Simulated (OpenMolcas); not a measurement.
# A workflow on ClF (chlorine monofluoride)

Aim: a series of 18 runs (HF/cc-pVDZ-DK, CASSCF(14,8)/cc-pVDZ-DK, MRCI(14,8)/cc-pVDZ-DK, CASPT2[IPEA 0](14,8)/cc-pVDZ-DK, MC-PDFT[tOreLYP](13,8)/cc-pVDZ-DK, RASSCF(14,8)/cc-pVDZ-DK, MC-PDFT[ftPBE](14,8)/cc-pVDZ-DK, MC-PDFT[tOreLYP](14,8)/cc-pVDZ-DK, and more) of ClF. 

The results are computed with OpenMolcas 26.06.

1 further run of the same task is left out (it didn't finish).

**What is known from experiment.**

These values for the free ClF molecule come from reference works and suit a general check of a calculation better than a fine test.

The equilibrium Cl–F distance is given as $1.63$ Å [4], and a second compilation has $1.6281$ Å [5]. The two agree on rounding, and the equilibrium distance can be set directly beside a computed energy minimum.

For the bond dissociation energy, the compiled values are $61.0$ kcal/mol at 298 K [1], $60.5$ kcal/mol [2] and $60.3$ kcal/mol [3], a span of $0.7$ kcal/mol. A static bond energy computed without spin-orbit coupling lies above the 0 K dissociation energy by roughly 2 kcal/mol, about half of it zero-point energy and half the spin-orbit lowering of the free atoms, while the 298 K enthalpy is itself roughly 1 kcal/mol above the 0 K value.

The formation enthalpies agree less well. At 298 K one compilation gives $-13.5$ kcal/mol [10] and another $-50.3$ kJ/mol [11], or about $-12$ kcal/mol; an old value for 0 K is $-12.12 \pm 0.6$ kcal/mol [9]. The quantity hardly changes between these temperatures, so all three can be compared. Taken with the well-known enthalpies of the free atoms, the 298 K bond energy implies about $-13$ kcal/mol, which favours the more negative figure; the other two are doubtful.

The dipole moment is $0.88$ D [4] or $0.89$ D [6], which tests the magnitude of a computed dipole to about a hundredth of a debye.

The quadrupole coupling constant $eqQ$ of $^{35}$Cl is $-146.0$ MHz [8], and the same magnitude appears unsigned in another compilation [7]. A computed field gradient at chlorine must first be converted with a nuclear quadrupole moment, whose adopted value affects the comparison.

Sources

[1] a printed reference work, on bond dissociation energies of gaseous molecules
[2] a printed reference work, on bond properties of heteronuclear diatomic molecules
[3] a printed reference work, on bond lengths and energies of heteronuclear diatomics
[4] a printed reference work, on bond lengths and dipole moments of small molecules
[5] a printed reference work, on bond force constants and lengths of diatomic molecules
[6] a printed reference work, on preparation and properties of halogen fluorides
[7] a printed reference work, on nuclear quadrupole coupling in diatomic halides
[8] a printed reference work, on nuclear quadrupole coupling constants in molecules
[9] a printed reference work, on enthalpies of formation of small gas molecules
[10] a printed reference work, on thermodynamic properties of gaseous interhalogen compounds
[11] a printed reference work, on standard thermodynamic properties of inorganic substances

This is context; the session makes no direct comparison.

## Step 1: Starting point

ClF: 2 atoms, total charge 0, spin state singlet. As SMILES, `FCl`. Geometry: relaxed at PBE0-D4/def2-TZVP.

Bond lengths: F1–Cl2 1.620 Å.

## Step 2: The energy at HF/cc-pVDZ-DK (DKH2) (run 1)

Input file step1.inp:

```
* ClF Hartree-Fock
>>> EXPORT MOLCAS_PRINT=2

&GATEWAY
  XBAS
  F.cc-pVDZ-DK
  Cl.cc-pVDZ-DK
  End of Basis
  ZMAT
  F1
  Cl2 1 1.61967
  End of ZMAT

&SEWARD
  Relativistic=R02E00

&SCF
  PrOrbitals=1 1
```

Run with:

```console
$ export MOLCAS_MEM=1860
$ pymolcas step1.inp > step1.log
```

The program printed (excerpt; [...] marks lines left out):

```text
--- Start Module: gateway ---
[...]
--- Stop Module: gateway /rc=_RC_ALL_IS_WELL_ ---
--- Start Module: seward ---
[...]
      Basis functions           32
--- Stop Module: seward /rc=_RC_ALL_IS_WELL_ ---
--- Start Module: scf ---
[...]
       Convergence after  10 Iterations
[...]
::    Total SCF energy                               -560.3390698395
[...]
      Total spin, S                                     0.0000000000
[...]
      Total electronic charge=   26.000000
      Total            charge=   -0.000000
[...]
      Dipole Moment (debye):
      Origin of the operator (angstrom)=    0.0000    0.0000    1.0495
                   X= -1.6697E-14               Y=  2.3124E-14               Z=  1.3846E+00           Total=  1.3846E+00
      Quadrupole Moment (debye*angstrom):
[...]
--- Stop Module: scf /rc=_RC_ALL_IS_WELL_ ---
[...]
```

Run time: 1.2 s. Hardware: 1 thread of Intel Xeon 6975P-C (Granite Rapids), shared host; peak memory 0.37 GiB.

## Step 3: The excited states at CASSCF(14,8)/cc-pVDZ-DK (DKH2, 5 states averaged) (run 2)

Input file step2.inp:

```
* ClF CASSCF
>>> EXPORT MOLCAS_PRINT=2
&GATEWAY
XBAS
F.cc-pVDZ-DK
Cl.cc-pVDZ-DK
End of Basis
ZMAT
F1
Cl2 1 1.61967
End of ZMAT
&SEWARD
Relativistic=R02E00
&RASSCF
FileOrb=$CurrDir/step1.ScfOrb
Spin=1
Nactel=14 0 0
Inactive=6
Ras2=8
CIRoot=5 5 1
OrbListing=Nothing
```

Run with:

```console
$ export MOLCAS_MEM=1860
$ pymolcas step2.inp > step2.log
```

The program printed (excerpt; [...] marks lines left out):

```text
--- Start Module: gateway ---
[...]
--- Stop Module: gateway /rc=_RC_ALL_IS_WELL_ ---
--- Start Module: seward ---
[...]
      Basis functions           32
[...]
--- Start Module: rasscf ---
[...]
      Number of active orbitals                  8
[...]
      Spin quantum number                      0.0
[...]
      Active orbitals                            8
[...]
      Number of CSFs                            36
[...]
      Number of root(s) required                 5
[...]
      Convergence after  8 iterations
[...]
      printout of CI-coefficients larger than  0.05 for root  1
      energy=    -560.366275
      conf/sym  11111111     Coeff  Weight
             1  22222220  -0.98208 0.96449
            10  22220222   0.17365 0.03016
[...]
      Natural orbitals and occupation numbers for root  1
      sym 1:   1.999662   1.998656   1.999813   1.999813   1.939248   1.997797   1.997797   0.067214
      Natural orbitals and occupation numbers for root  2
      sym 1:   2.000000   2.000000   2.000000   1.941899   1.941899   2.000000   1.058101   1.058101
      Natural orbitals and occupation numbers for root  3
      sym 1:   2.000000   2.000000   1.941899   2.000000   1.941899   1.058101   2.000000   1.058101
      Natural orbitals and occupation numbers for root  4
      sym 1:   2.000000   2.000000   2.000000   1.180161   1.819839   2.000000   1.819839   1.180161
      Natural orbitals and occupation numbers for root  5
      sym 1:   2.000000   2.000000   1.180161   2.000000   1.819839   1.819839   2.000000   1.180161
      ************************************************************************************************************************
      *                                                    Final results                                                     *
[...]
::    RASSCF root number  1 Total energy:   -560.36627532
::    RASSCF root number  2 Total energy:   -560.18633379
::    RASSCF root number  3 Total energy:   -560.18633379
::    RASSCF root number  4 Total energy:   -560.06543018
::    RASSCF root number  5 Total energy:   -560.06543018
[...]
      Total electronic charge=   26.000000
      Total            charge=   -0.000000
[...]
      Dipole Moment (debye):
      Origin of the operator (angstrom)=    0.0000    0.0000    1.0495
                   X=  6.8155E-14               Y= -3.0531E-14               Z= -1.2275E+00           Total=  1.2275E+00
      Quadrupole Moment (debye*angstrom):
[...]
```

It took 1.7 s on 1 thread of Intel Xeon 6975P-C (Granite Rapids), shared host; peak memory 0.37 GiB.

The roots found:

```csv
excited state,energy (eV)
1,4.896
2,4.896
3,8.186
4,8.186
```

## Step 4: A single-point energy at CASSCF(14,8)/cc-pVDZ-DK (DKH2, valence bond yes) (run 3)

Input file step3.input:

```
&GATEWAY
XBAS
F.cc-pVDZ-DK
Cl.cc-pVDZ-DK
End of Basis
ZMAT
F1
Cl2 1 1.61967
End of ZMAT
&SEWARD
RELATIVISTIC
R02E00
&RASSCF
FILEORB
$CurrDir/step2.RasOrb
SPIN
1
NACTEL
14 0 0
INACTIVE
6
RAS2
8
ORBLISTING
Nothing
&CASVB
```

Run with:

```console
$ export MOLCAS_MEM=1860
$ pymolcas step3.input > step3.log
```

The program printed (excerpt; [...] marks lines left out):

```text
--- Start Module: gateway ---
[...]
--- Stop Module: gateway /rc=_RC_ALL_IS_WELL_ ---
[...]
      Basis functions           32
[...]
--- Start Module: rasscf ---
[...]
      Number of active orbitals                  8
[...]
      Spin quantum number                      0.0
[...]
      Active orbitals                            8
[...]
      Number of CSFs                            36
[...]
      Number of root(s) required                 1
[...]
      Convergence after  9 iterations
[...]
      printout of CI-coefficients larger than  0.05 for root  1
      energy=    -560.377779
      conf/sym  11111111     Coeff  Weight
             1  22222220  -0.98536 0.97093
            10  22220222   0.16492 0.02720
      Natural orbitals and occupation numbers for root  1
      sym 1:   1.999550   1.998719   1.999744   1.999744   1.945604   1.999249   1.999249   0.058141
      ************************************************************************************************************************
      *                                                    Final results                                                     *
[...]
::    RASSCF root number  1 Total energy:   -560.37777924
[...]
      Total electronic charge=   26.000000
      Total            charge=   -0.000000
[...]
      Dipole Moment (debye):
      Origin of the operator (angstrom)=    0.0000    0.0000    1.0495
                   X=  3.5553E-13               Y= -5.5848E-14               Z=  1.0195E+00           Total=  1.0195E+00
      Quadrupole Moment (debye*angstrom):
[...]
--- Stop Module: rasscf /rc=_RC_ALL_IS_WELL_ ---
--- Start Module: casvb ---
[...]
 Number of active electrons :  14
[...]
 Total spin                 : 0.0
[...]
--- Stop Module: casvb /rc=_RC_ALL_IS_WELL_ ---
[...]
```

Run time: 1.2 s. Hardware: 1 thread of Intel Xeon 6975P-C (Granite Rapids), shared host; peak memory 0.37 GiB.

Runs 4 to 17 aren't shown in full; the table further down has their settings and results.

(Continued in part 2 of 2.)
